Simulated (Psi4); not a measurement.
# SiCl2 (SMILES Cl[Si]Cl), step by step

Wanted: a structure relaxation (BLYP-D4/6-311G**), then the harmonic vibrations, then a single-point energy (SCS-MP2/aug-cc-pVDZ) of SiCl2. 

The calculation is run with Psi4 1.11.

**Experimental background.**

Dichlorosilylene is a bent triatomic molecule with a singlet ground state, ¹A₁. The properties below are for the gas and are quoted from reference works.

Spectroscopy gives a ground-state Si–Cl bond length r₀ of 2.068 Å and a Cl–Si–Cl angle of 101.5° [4]. The r₀ length includes zero-point motion and should exceed the equilibrium length of a static calculation by a few thousandths of an ångström. The symmetric stretch ν₁ lies at 521.6 cm⁻¹ and the bend ν₂ at 200.6 cm⁻¹ [4].

The origin T₀₀ of the transition from the ground state to the excited ¹B₁ state is at 30013.5 cm⁻¹ [4], about 3.7 eV. In the excited state the bond shortens to 2.032 Å and the angle opens to 123.4° [4]. Because the angle changes by 21.9°, a vertical excitation energy calculated at the ground-state geometry lies above T₀₀; the closer counterpart is the energy difference between the two relaxed states, corrected for their zero-point energies. Laser-induced fluorescence detects the molecule in silicon chloride or chlorine plasmas with excitation at 320 nm [5]. That photon energy is about 0.15 eV above the origin, so the wavelength does not mark the origin itself.

For the standard enthalpy of formation of the gas, one compilation lists −171 ± 3 kJ/mol from mass spectrometry, −167 kJ/mol from tensimetric work and −163 ± 2 kJ/mol from flow, static and equilibrium measurements [1]. Other compiled values are −169 ± 3 kJ/mol at 298 K [3] and −165.64 kJ/mol [2]. These values span 8 kJ/mol, and the stated error ranges of the two extremes do not overlap. They can expose a gross error in a calculated enthalpy but are not a fine test.

Sources

[1] a printed reference work, on structures and heats of formation of silylenes
[2] a printed reference work, on thermochemical and exergy tables of inorganic chemicals
[3] a printed reference work, on enthalpies of formation of free radicals
[4] a printed reference work, on spectroscopy of triatomic heavy carbene analogs
[5] a printed reference work, on laser-induced fluorescence detection of plasma species

This is context; the session makes no direct comparison.

**1. Starting point**

SiCl2: 3 atoms, total charge 0, spin state singlet. As SMILES, `Cl[Si]Cl`. Geometry: relaxed at GFN2-xTB. The run starts from this shape.

Bond lengths: Si1–Cl2 2.052 Å, Si1–Cl3 2.052 Å. Angles: Cl2–Si1–Cl3 101.1°.

**2. A structure relaxation at BLYP-D4/6-311G(d,p) (density fitting) (run 1)**

job.inp

```
memory 1.6 GB

molecule molecule1 {
  Si     0.00971319    -0.01313360    -1.64281451
  Cl     2.98884753    -0.03579141     0.83918958
  Cl    -2.99856072     0.04892501     0.80364383
  units au
}

set {
  basis 6-311G**
  geom_maxiter 60
}

result, w = opt('blyp-d4', return_wfn=True)
print_variables()
```

Started as:

```sh
$ psi4 -n 1 job.inp job.out
```

job.out:

```text
Psi4 1.11 release

gradient() will perform analytic gradient computation.

   => Loading Basis Set <=

    Name: 6-311G**
    Role: ORBITAL
    Keyword: BASIS

   => BLYP-D4(BJ,EEQ)ATM: Empirical Dispersion <=

        a1 =       0.444889
        a2 =       4.093301
       alp =      16.000000
        s6 =       1.000000
        s8 =       2.340767
        s9 =       1.000000
        ga =       3.000000
        gc =       2.000000
        wf =       6.000000

         ---------------------------------------------------------
                                   SCF
                              RKS Reference
                        1 Threads,   1525 MiB Core
         ---------------------------------------------------------

  ==> Geometry <==

    Molecular point group: cs
    Full point group: Cs

    Geometry (in Bohr), charge = 0, multiplicity = 1:

       Center              X                  Y                   Z               Mass
    ------------   -----------------  -----------------  -----------------  -----------------
         SI          -0.010605483796    -1.760187058421     0.000000000000    27.976926534650
         CL          -2.989761298709     0.721894673789     0.000000000000    34.968852682000
         CL           2.998246245119     0.686347811845     0.000000000000    34.968852682000

  Running in cs symmetry.

  Rotational constants: A =      0.49605  B =      0.09602  C =      0.08045 [cm^-1]
  Rotational constants: A =  14871.17575  B =   2878.61486  C =   2411.76859 [MHz]
  Nuclear repulsion =  171.011978773810739

  Charge       = 0
  Multiplicity = 1
  Electrons    = 48
  Nalpha       = 24
  Nbeta        = 24

  ==> Algorithm <==

  SCF Algorithm Type is DF.
  DIIS enabled.
  MOM disabled.
  Fractional occupation disabled.
  Guess Type is SAD.
  Energy threshold   = 1.00e-08
  Density threshold  = 1.00e-08
  Integral threshold = 1.00e-12

  ==> Primary Basis <==

  Basis Set: 6-311G**
    Blend: 6-311G**
    Number of shells: 36
    Number of basis functions: 78
    Number of Cartesian functions: 81
    Spherical Harmonics?: true
    Max angular momentum: 2

  ==> DFT Potential <==

   => LibXC <=

    Version 7.1.2

   => Composite Functional: BLYP-D4BJEEQATM <=

    BLYP GGA Exchange-Correlation Functional

    Deriv               =              1
    GGA                 =           TRUE
    Meta                =          FALSE

    Exchange Hybrid     =          FALSE
    MP2 Hybrid          =          FALSE

   => Exchange Functionals <=

    1.0000     XC_GGA_X_B88

   => Correlation Functionals <=

    1.0000     XC_GGA_C_LYP

   => LibXC Density Thresholds  <==

    XC_GGA_C_LYP:  1.00E-14
    XC_GGA_X_B88:  1.00E-15

   => Molecular Quadrature <=

    Radial Scheme          =       TREUTLER
    Pruning Scheme         =           NONE
    Nuclear Scheme         =       TREUTLER

    Blocking Scheme        =         OCTREE
    BS radius alpha        =              1
    Pruning alpha          =              1
    Radial Points          =             75
    Spherical Points       =            302
    Total Points           =          64102
    Total Blocks           =            560
    Max Points             =            256
    Max Functions          =             70
    Weights Tolerance      =       1.00E-15

   => Loading Basis Set <=

    Name: (6-311G** AUX)
    Role: JKFIT
    Keyword: DF_BASIS_SCF

  ==> Integral Setup <==

  DFHelper Memory: AOs need 0.017 GiB; user supplied 1.021 GiB.
  SCF_SUBTYPE=INCORE selected. In-core MEM_DF algorithm will be used.
  Using in-core AOs.

  ==> MemDFJK: Density-Fitted J/K Matrices <==

    J tasked:                   Yes
    K tasked:                    No
    wK tasked:                   No
    Memory [MiB]:              1045
    Algorithm:                 Core
    Schwarz Cutoff:           1E-12
    Mask sparsity (%):       7.9882
    Fitting Condition:        1E-10

   => Auxiliary Basis Set <=

  Basis Set: (6-311G** AUX)
    Blend: CC-PVTZ-JKFIT
    Number of shells: 111
    Number of basis functions: 363
    Number of Cartesian functions: 435
    Spherical Harmonics?: true
    Max angular momentum: 4

  Cached 100.0% of DFT collocation blocks in 0.097 [GiB].

  Minimum eigenvalue in the overlap matrix is 2.0762634587E-02.
  Reciprocal condition number of the overlap matrix is 5.2079370943E-03.
    Using symmetric orthogonalization.

  ==> Pre-Iterations <==

  SCF Guess: Superposition of Atomic Densities via on-the-fly atomic UHF (no occupation information).

   -------------------------
    Irrep   Nso     Nmo
   -------------------------
     A'        57      57
     A"        21      21
   -------------------------
    Total      78      78
   -------------------------

  ==> Iterations <==

                           Total Energy        Delta E     RMS |[F,P]|

[... 1 line left out ...]
   @DF-RKS iter   1: -1209.90606724201666   -5.66245e-02   8.32888e-03 DIIS/ADIIS
[... 2 lines left out ...]
   @DF-RKS iter   4: -1209.98866485895883   -8.72910e-03   3.93469e-04 DIIS/ADIIS
[... 2 lines left out ...]
   @DF-RKS iter   7: -1209.98901640144732   -2.54148e-07   2.28518e-06 DIIS
[... 2 lines left out ...]
   @DF-RKS iter  10: -1209.98901641297402   -1.07320e-10   1.93526e-08 DIIS
[... 27 lines left out ...]
    Final Occupation by Irrep:
[... 10 lines left out ...]
    One-Electron Energy =               -2012.4307561785165035
[... 2 lines left out ...]
    Empirical Dispersion Energy =          -0.0078946796979919
[... 16 lines left out ...]
 Dipole X            :          0.0011507           -0.0042327           -0.0030820
[... 73 lines left out ...]
    Weights Tolerance      =       1.00E-15
[... 46 lines left out ...]
	   Step    Total Energy     Delta E     Max Force     RMS Force      Max Disp      RMS Disp   ~
[... 128 lines left out ...]
                           Total Energy        Delta E     RMS |[F,P]|
[... 3 lines left out ...]
   @DF-RKS iter   2: -1209.99185800411556    1.70083e-04   4.10872e-04 DIIS/ADIIS
[... 2 lines left out ...]
   @DF-RKS iter   5: -1209.99225776860249   -1.23287e-06   1.49774e-06 DIIS
[... 2 lines left out ...]
   @DF-RKS iter   8: -1209.99225777304969   -3.63798e-12   2.54193e-08 DIIS
[... 8 lines left out ...]
    Final Occupation by Irrep:
[... 10 lines left out ...]
    One-Electron Energy =               -2003.3979959971129574
[... 2 lines left out ...]
    Empirical Dispersion Energy =          -0.0077399946148329
[... 16 lines left out ...]
 Dipole X            :          0.0007157           -0.0042080           -0.0034923
[... 42 lines left out ...]
    Weights Tolerance      =       1.00E-15
[... 46 lines left out ...]
	   Step    Total Energy     Delta E     Max Force     RMS Force      Max Disp      RMS Disp
[... 102 lines left out ...]
                           Total Energy        Delta E     RMS |[F,P]|
[... 3 lines left out ...]
   @DF-RKS iter   2: -1209.99244138362997    2.83470e-04   4.38562e-04 DIIS/ADIIS
[... 2 lines left out ...]
   @DF-RKS iter   5: -1209.99290835363740   -6.41086e-07   1.02760e-06 DIIS
[... 2 lines left out ...]
   @DF-RKS iter   8: -1209.99290835584384   -2.50111e-12   2.37276e-08 DIIS
[... 8 lines left out ...]
    Final Occupation by Irrep:
[... 10 lines left out ...]
    One-Electron Energy =               -1999.3862743000538558
[... 2 lines left out ...]
    Empirical Dispersion Energy =          -0.0076994400661852
[... 16 lines left out ...]
 Dipole X            :          0.0003909           -0.0042841           -0.0038931
[... 42 lines left out ...]
    Weights Tolerance      =       1.00E-15
[... 46 lines left out ...]
	   Step    Total Energy     Delta E     Max Force     RMS Force      Max Disp      RMS Disp
[... 96 lines left out ...]
                           Total Energy        Delta E     RMS |[F,P]|
[... 3 lines left out ...]
   @DF-RKS iter   2: -1209.99291467814555    1.07412e-05   8.51542e-05 DIIS
[... 2 lines left out ...]
   @DF-RKS iter   5: -1209.99293233541835   -2.44017e-08   1.88776e-07 DIIS
[... 2 lines left out ...]
  Energy and wave function converged.
[... 16 lines left out ...]
    Nuclear Repulsion Energy =            164.0947293165163501
[... 2 lines left out ...]
    DFT Exchange-Correlation Energy =     -77.3442160821355174
[... 2 lines left out ...]
    Total Energy =                      -1209.9929323354922417
[... 16 lines left out ...]
 Dipole Z            :          0.0000000            0.0000000            0.0000000
[... 82 lines left out ...]
	Measures of convergence in internal coordinates in au.
[... 70 lines left out ...]
    Weights Tolerance      =       1.00E-15
[... 22 lines left out ...]
   @DF-RKS iter   1: -1209.99293296007932   -4.97566e-04   8.19689e-06 DIIS
[... 2 lines left out ...]
   @DF-RKS iter   4: -1209.99293316607395   -1.24173e-08   5.29244e-07 DIIS
[... 2 lines left out ...]
  Energy and wave function converged.
[... 35 lines left out ...]
    Nuclear Repulsion Energy =            164.0272633725186324
[... 2 lines left out ...]
    DFT Exchange-Correlation Energy =     -77.3437161597196905
[... 2 lines left out ...]
    Total Energy =                      -1209.9929331668247414
[... 16 lines left out ...]
 Dipole Z            :          0.0000000            0.0000000            0.0000000
[... 10 lines left out ...]
  ==> Geometry <==

    Molecular point group: cs
    Full point group: Cs

    Geometry (in Bohr), charge = 0, multiplicity = 1:

       Center              X                  Y                   Z               Mass
    ------------   -----------------  -----------------  -----------------  -----------------
         SI          -0.010769044873    -1.807414915685     0.000000000000    27.976926534650
         CL          -3.136333222019     0.741702781728     0.000000000000    34.968852682000
         CL           3.144949025918     0.704324480693     0.000000000000    34.968852682000

  Nuclear repulsion =  164.027263372518632

   => Molecular Quadrature <=

    Radial Scheme          =       TREUTLER
    Pruning Scheme         =           NONE
    Nuclear Scheme         =       TREUTLER

    Blocking Scheme        =         OCTREE
    BS radius alpha        =              1
    Pruning alpha          =              1
    Radial Points          =             75
    Spherical Points       =            302
    Total Points           =          64136
    Total Blocks           =            560
    Max Points             =            256
    Max Functions          =             70
    Weights Tolerance      =       1.00E-15

  -Total Gradient:
     Atom            X                  Y                   Z
    ------   -----------------  -----------------  -----------------
       1       -0.000001541322     0.000160058011     0.000000000000
       2        0.000042604695     0.000052342474     0.000000000000
       3       -0.000039443703     0.000054864376     0.000000000000

	total time  =          0 seconds =       0.00 minutes

    			-----------------------------------------

    			 OPTKING 3.0: for geometry optimizations

    			        with contributions from

    			-----------------------------------------

	                            ===> Fragment 1 <==

	 Z (Atomic Numbers)          Masses                          Geom
	      14.000000            27.976927         -0.01076904 -1.80741492  0.00000000
	      17.000000            34.968853         -3.13633322  0.74170278  0.00000000
	      17.000000            34.968853          3.14494903  0.70432448  0.00000000

	 - Coordinate -           - BOHR/RAD -       - ANG/DEG -
	 R(1,2)           =         4.033256           2.134307
	 R(1,3)           =         4.033285           2.134323
	 B(2,1,3)         =         1.785173         102.282902

	        --- Internal Coordinate Step in ANG or DEG, aJ/ANG or AJ/DEG ---
	-------------------------------------------------------------------------------
	           Coordinate      Previous         Force          Change          New
	           ----------      --------        ------          ------        ------
	               R(1,2)       2.13431        0.00046        0.00018       2.13448
	               R(1,3)       2.13432        0.00043        0.00017       2.13449
	             B(2,1,3)     102.28290       -0.00000       -0.00354     102.27936
	-------------------------------------------------------------------------------

	                                 ==> Convergence Check <==

	Measures of convergence in internal coordinates in au.

	Criteria marked as inactive (o), active & met (*), and active & unmet ( ).

	----------------------------------------------------------------------------------------------
	   Step    Total Energy     Delta E     Max Force     RMS Force      Max Disp      RMS Disp
	----------------------------------------------------------------------------------------------
	  Convergence Criteria     1.00e-06 *    3.00e-04 *             o    1.20e-03 *             o
	----------------------------------------------------------------------------------------------
	     5   -1209.99293317   -8.31e-07 *    5.58e-05 *    4.45e-05 o    3.35e-04 *    2.72e-04 o  ~
	----------------------------------------------------------------------------------------------

Next Geometry in Ang
	Fragment 1 (Ang)

	   Si  -0.0056972644  -0.9565499973   0.0000000000
	   Cl  -1.6597712443   0.3925472270   0.0000000000
	   Cl   1.6643290626   0.3727646599   0.0000000000

    Final optimized geometry and variables:
    Molecular point group: cs
    Full point group: Cs

    Geometry (in Bohr), charge = 0, multiplicity = 1:

    SI          -0.010769044873    -1.807414915685     0.000000000000
    CL          -3.136333222019     0.741702781728     0.000000000000
    CL           3.144949025918     0.704324480693     0.000000000000

  Variable Map:
  ----------------------------------------------------------------------------
  "BLYP-D4(BJ,EEQ)ATM DISPERSION CORRECTION ENERGY" =>      -0.007691281899
  "CURRENT ENERGY"                                  =>   -1209.992933166825
  "CURRENT REFERENCE ENERGY"                        =>   -1209.992933166825
  "DD SOLVATION ENERGY"                             =>       0.000000000000
  "DFT FUNCTIONAL TOTAL ENERGY"                     =>   -1209.985241884925
  "DFT TOTAL ENERGY"                                =>   -1209.992933166825
  "DFT VV10 ENERGY"                                 =>       0.000000000000
  "DFT XC ENERGY"                                   =>     -77.343716159720
  "DISPERSION CORRECTION ENERGY"                    =>      -0.007691281899
  "GRID ELECTRONS ALPHA"                            =>      23.999996640763
  "GRID ELECTRONS BETA"                             =>      23.999996640763
  "GRID ELECTRONS TOTAL"                            =>      47.999993281527
  "NUCLEAR REPULSION ENERGY"                        =>     164.027263372519
  "ONE-ELECTRON ENERGY"                             =>   -1998.507488291801
  "OPTIMIZATION ITERATIONS"                         =>       5.000000000000
  "PCM POLARIZATION ENERGY"                         =>       0.000000000000
  "PE ENERGY"                                       =>       0.000000000000
  "SCF ITERATION ENERGY"                            =>   -1209.992933166825
  "SCF ITERATIONS"                                  =>       6.000000000000
  "SCF TOTAL ENERGY"                                =>   -1209.992933166825
  "TWO-ELECTRON ENERGY"                             =>     701.838699194077
  "XC GRID RADIAL POINTS"                           =>      75.000000000000
  "XC GRID SPHERICAL POINTS"                        =>     302.000000000000
  "XC GRID TOTAL POINTS"                            =>   64136.000000000000

  Array Variable Map:
  ----------------------------------------------------------------------------
  "-D GRADIENT"                                     =>      -0.000000395056 ... 0.000000000000 3 by 3
  "BLYP-D4(BJ,EEQ)ATM DISPERSION CORRECTION GRADIENT" =>      -0.000000395056 ... 0.000000000000 3 by 3
  "CURRENT DIPOLE"                                  =>      -0.003943783028 ... 0.000000000000 1 by 3
  "CURRENT GRADIENT"                                =>      -0.000001541322 ... 0.000000000000 3 by 3
  "DFT TOTAL GRADIENT"                              =>      -0.000001541322 ... 0.000000000000 3 by 3
  "DISPERSION CORRECTION GRADIENT"                  =>      -0.000000395056 ... 0.000000000000 3 by 3
  "SCF DIPOLE"                                      =>      -0.003943783028 ... 0.000000000000 1 by 3
  "SCF TOTAL ENERGIES"                              =>   -1209.992435393646 ... -1209.992933166825 1 by 7
  "SCF TOTAL GRADIENT"                              =>      -0.000001541322 ... 0.000000000000 3 by 3

    Psi4 run time: 0:00:11.33

[set-up sections that repeat, and orbital energies of the middle runs, are left out above]
```

On the terminal:

```text
Optimizer: Optimization complete!
```

It took 13 s on 1 thread of AMD EPYC 7B13 (Zen 3), shared host; peak memory 0.35 GiB.

Steps, from the record of the run:

| step | energy from the first frame kept (eV) | largest force (eV/Å) |
| --- | --- | --- |
| 0 | 0.0000 | 1.5243 |
| 1 | -0.0882 | 0.6866 |
| 2 | -0.1059 | 0.1302 |
| 3 | -0.1066 | 0.0261 |
| 4 | -0.1066 | 0.0082 |

After the run. Bond lengths: Si1–Cl2 2.134 Å, Si1–Cl3 2.134 Å. Angles: Cl2–Si1–Cl3 102.3°.

(Continued in part 2 of 2.)
